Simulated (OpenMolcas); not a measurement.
# quartet SiH, step by step

Aim: a single-point energy (UHF/6-311G), then a single-point energy (CASSCF(3,3)/6-311G), then a single-point energy (CASPT2(3,3)/6-311G), then a single-point energy (SC-NEVPT2(3,3)/6-311G), then the energy (MRCI(3,3)/6-311G) of quartet SiH. 

The results are computed with OpenMolcas 26.06.

**Experimental background.**

Silylidyne, SiH: measured properties of the free radical

All values refer to the gas-phase diatomic molecule and, apart from the plasma measurement, describe its ground state. All are taken from reference works.

Electronic spectroscopy gives the rotational constant of the X ²Π state, B_e = 7.500 cm⁻¹ [5]. For ²⁸SiH this constant corresponds to the compiled bond lengths, which are 1.520 Å [2] and 1.521 Å [3].

For the vibration, molecular spectroscopy gives a harmonic wavenumber ω_e of 2045 cm⁻¹ for ²⁸SiH [4], while another compilation has 2041.8 cm⁻¹ [2]. Both are harmonic constants, so they compare directly with a calculated harmonic frequency and not with an anharmonic fundamental.

Laser-induced fluorescence detects the radical in silane or disilane plasmas, where it is excited from X ²Π to A ²Δ at 413 nm [6]. This corresponds to a photon energy of about 3.0 eV.

The compiled dissociation energy D₀ is 3.06 eV [4]. It is counted from the lowest vibrational level, so a well depth calculated without zero-point energy should be larger by roughly 0.13 eV, which far exceeds the last digit quoted.

Compiled thermochemical data give an enthalpy of formation from the elements of 376.6 ± 8.4 kJ/mol at 298 K [1]. That uncertainty, nearly 0.1 eV, limits how closely the value can test a calculated energy.

Sources

[1] a printed reference work, on enthalpies of formation of free radicals
[2] a printed reference work, on ab initio calculations of small molecule properties
[3] a printed reference work, on bond force constants and lengths of diatomic molecules
[4] a printed reference work, on spectroscopic constants of diatomic molecules
[5] a printed reference work, on spectroscopic constants of diatomic molecules
[6] a printed reference work, on laser-induced fluorescence detection of plasma species

The runs below aren't set against these values.

**1. The system as given**

The species is SiH (2 atoms), meant as a quartet with charge 0. As SMILES of the parent species, `[SiH]`. The shape is that of a PBE0-D4/def2-TZVP optimisation. That shape belongs to the parent species and isn't relaxed for this state.

Bond lengths: Si1–H2 1.532 Å.

**2. The energy at UHF/6-311G (run 1)**

step1.input

```
* HSi Hartree-Fock
&GATEWAY
BasLib=$CurrDir
Coord
2
angstrom
Si       0.000000       0.000000      -0.007580
H        0.000000       0.000000       1.524140
Basis=6-311G
Group=NoSym
&SEWARD
&SCF
UHF
Spin=4
Scramble=0.25
PrOrbitals=1 1
```

The basis set 6-311G is read from a file made from the Basis Set Exchange's data (not shown).

The run is started by

```bash
$ export MOLCAS_MEM=1860
$ pymolcas step1.input > step1.log
```

Output, cut to the lines that bear on the results:

```text
--- Start Module: gateway ---
[...]
--- Stop Module: gateway /rc=_RC_ALL_IS_WELL_ ---
--- Start Module: seward ---
[...]
      Basis functions           24
--- Stop Module: seward /rc=_RC_ALL_IS_WELL_ ---
--- Start Module: scf ---
[...]
       Convergence after  14 Iterations
[...]
::    Total SCF energy                               -289.3838675758
[...]
      Total spin, S                                     1.5002755910
[...]
      Total electronic charge=   15.000000
      Total            charge=   -0.000000
[...]
      Dipole Moment (debye):
      Origin of the operator (angstrom)=    0.0000    0.0000    0.0457
                   X= -9.0077E-06               Y=  1.1020E-06               Z= -5.3616E-01           Total=  5.3616E-01
      Quadrupole Moment (debye*angstrom):
[...]
--- Stop Module: scf /rc=_RC_ALL_IS_WELL_ ---
[...]
```

Wall time 1.9 s (1 thread of Arm Neoverse V1, shared host); peak memory 0.37 GiB.

**3. A single-point energy at CASSCF(3,3)/6-311G (run 2)**

step2.inp

```
&gateway
 baslib=$CurrDir
 coord
 2
 angstrom
 Si       0.000000       0.000000      -0.007580
 H        0.000000       0.000000       1.524140
 basis=6-311G
 group=NoSym

&seward

&rasscf
 fileorb=$CurrDir/step1.UnaOrb
 spin=4
 nactel=3 0 0
 inactive=6
 ras2=3
 orblisting=Nothing
 orbappear=Compact
```

The basis set 6-311G is read from a file made from the Basis Set Exchange's data (not shown).

The run is started by

```bash
$ export MOLCAS_MEM=1860
$ pymolcas step2.inp > step2.log
```

Output, cut to the lines that bear on the results:

```text
--- Start Module: gateway ---
[...]
--- Stop Module: gateway /rc=_RC_ALL_IS_WELL_ ---
--- Start Module: seward ---
[...]
      Basis functions           24
--- Stop Module: seward /rc=_RC_ALL_IS_WELL_ ---
--- Start Module: rasscf ---
[...]
      Number of active orbitals                  3
[...]
      Spin quantum number                      1.5
[...]
      Active orbitals                            3
[...]
      Number of CSFs                             1
[...]
      Number of root(s) required                 1
[...]
      Convergence after  7 iterations
[...]
      printout of CI-coefficients larger than  0.05 for root  1
      energy=    -289.383309
      conf/sym  111     Coeff  Weight
             1  uuu   1.00000 1.00000
      Natural orbitals and occupation numbers for root  1
      sym 1:   1.000000   1.000000   1.000000
      ************************************************************************************************************************
      *                                                    Final results                                                     *
[...]
::    RASSCF root number  1 Total energy:   -289.38330882
[...]
      Total electronic charge=   15.000000
      Total            charge=   -0.000000
[...]
      Dipole Moment (debye):
      Origin of the operator (angstrom)=    0.0000    0.0000    0.0457
                   X=  1.0231E-06               Y=  4.2204E-07               Z= -5.5200E-01           Total=  5.5200E-01
      Quadrupole Moment (debye*angstrom):
[...]
--- Stop Module: rasscf /rc=_RC_ALL_IS_WELL_ ---
[...]
```

It took 1.8 s on 1 thread of Arm Neoverse V1, shared host; peak memory 0.37 GiB.

**4. The energy at CASPT2(3,3)/6-311G (run 3)**

step3.inp

```
* HSi CASPT2

&GATEWAY
  BasLib=$CurrDir
  Coord
  2
  angstrom
  Si       0.000000       0.000000      -0.007580
  H        0.000000       0.000000       1.524140
  Basis=6-311G
  Group=NoSym

&SEWARD

&RASSCF
  FileOrb=$CurrDir/step2.RasOrb
  Spin=4
  Nactel=3 0 0
  Inactive=6
  Ras2=3
  OrbListing=Nothing
  OrbAppear=Compact

&CASPT2
  Imaginary=0.1
  Frozen=5
```

The basis set 6-311G is read from a file made from the Basis Set Exchange's data (not shown).

The run is started by

```bash
$ export MOLCAS_MEM=1860
$ pymolcas step3.inp > step3.log
```

Output, cut to the lines that bear on the results:

```text
--- Start Module: gateway ---
[...]
--- Stop Module: gateway /rc=_RC_ALL_IS_WELL_ ---
[...]
      Basis functions           24
[...]
--- Start Module: rasscf ---
[...]
      Number of active orbitals                  3
[...]
      Spin quantum number                      1.5
[...]
      Active orbitals                            3
[...]
      Number of CSFs                             1
[...]
      Number of root(s) required                 1
[...]
      Convergence after  4 iterations
[...]
      printout of CI-coefficients larger than  0.05 for root  1
      energy=    -289.383309
      conf/sym  111     Coeff  Weight
             1  uuu   1.00000 1.00000
      Natural orbitals and occupation numbers for root  1
      sym 1:   1.000000   1.000000   1.000000
      ************************************************************************************************************************
      *                                                    Final results                                                     *
[...]
::    RASSCF root number  1 Total energy:   -289.38330882
[...]
      Total electronic charge=   15.000000
      Total            charge=   -0.000000
[...]
      Dipole Moment (debye):
      Origin of the operator (angstrom)=    0.0000    0.0000    0.0457
                   X=  3.7689E-08               Y=  3.3388E-08               Z= -5.5206E-01           Total=  5.5206E-01
      Quadrupole Moment (debye*angstrom):
[...]
--- Stop Module: rasscf /rc=_RC_ALL_IS_WELL_ ---
--- Start Module: caspt2 ---
[...]
 ###    WARNING: User changed nr of frozen orbitals.                         ###
 ###############################################################################
[...]
      E2 (Variational):          -0.0232270603
      Total energy:            -289.4065358762
[...]
      Reference weight:           0.98733
[...]
::    CASPT2 Root  1     Total energy:   -289.40653588
[...]
--- Stop Module: caspt2 /rc=_RC_ALL_IS_WELL_ ---
[...]
```

It took 1.9 s on 1 thread of Arm Neoverse V1, shared host; peak memory 0.37 GiB.

(Continued in part 2 of 2.)
